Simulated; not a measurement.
# CaB6: the cost of one run

All numbers below are computed with an electronic-structure code (DFT, r2SCAN, no spin polarisation, plane waves, PAW).

## (1) Geometry

The structure is cubic, space group Pm-3m (No. 221). Conventional cell: a = 4.052 Å, b = 4.052 Å, c = 4.052 Å, α = 90.00°, β = 90.00°, γ = 90.00°. Ca (site symmetry m-3m) is surrounded by 24 B at 2.98 Å. B (site symmetry 4mm) has 5 B at 1.66 to 1.69 Å as nearest neighbours.

Structure file:

```cif
data_structure
_symmetry_space_group_name_H-M 'P 1'
_symmetry_Int_Tables_number 1
_cell_length_a 4.0517
_cell_length_b 4.0517
_cell_length_c 4.0517
_cell_angle_alpha 90.000
_cell_angle_beta 90.000
_cell_angle_gamma 90.000
_cell_volume 66.51
loop_
_atom_site_label
_atom_site_type_symbol
_atom_site_fract_x
_atom_site_fract_y
_atom_site_fract_z
_atom_site_occupancy
Ca1 Ca 0.00000 0.00000 0.00000 1
B1 B 0.20430 0.50000 0.50000 1
B2 B 0.50000 0.20430 0.50000 1
B3 B 0.79570 0.50000 0.50000 1
B4 B 0.50000 0.79570 0.50000 1
B5 B 0.50000 0.50000 0.20430 1
B6 B 0.50000 0.50000 0.79570 1
```

It starts from an earlier solution of the starting cell (checkpoint.read).

## (2) The walk to rest

Contents of input.yaml:

```yaml
crystal:
  lattice:
    - [4.051672, 0.0, 0.0]
    - [0.0, 4.051672, 0.0]
    - [0.0, 0.0, 4.051672]
  atoms:
    - { symbol: Ca, position: [0.0, 0.0, 0.0] }
    - { symbol: B, position: [0.2043, 0.5, 0.5] }
    - { symbol: B, position: [0.5, 0.2043, 0.5] }
    - { symbol: B, position: [0.7957, 0.5, 0.5] }
    - { symbol: B, position: [0.5, 0.7957, 0.5] }
    - { symbol: B, position: [0.5, 0.5, 0.2043] }
    - { symbol: B, position: [0.5, 0.5, 0.7957] }
  symmetry: { tolerance: 0.0003 }
kpoints:
  mp_grid: { grid: [6, 6, 6], shift: [0, 0, 0] }
magnetization:
  spin_polarized: false
scf:
  occupations: { method: fermi_dirac }
  lower_state_search: "off"
hamiltonian:
  pseudopotentials: { kind: paw }
  xc: r2scan
basis:
  ecutwfc: 500
  fft_grid_basis: typed
relax:
  max_steps: 40
  cell: { p_target: 0.0 }
  f_tol: 0.03
output:
  forces: true
  stress: true
  eigenvalues: true
  bader: true
  populations: true
  elf: true
  write_potential: true
  volumetric_format: npy
  dos:
    e_range: [-12, 8]
    de: 0.05
    projected: { site_lists: { B: [B], Ca: [Ca] } }
checkpoint:
  read: saved_state
```

On the command line:

```
$ dft run input.yaml --threads 2 --pin off --max-ram 3584MiB --backend cpu --events-out ev --progress --plain --runs-dir out
```

**Question.** How long does this run take on 2 threads of Arm Neoverse V1, shared host, and how much memory does it need?

About 30 s, with a peak of 0.5 GiB.
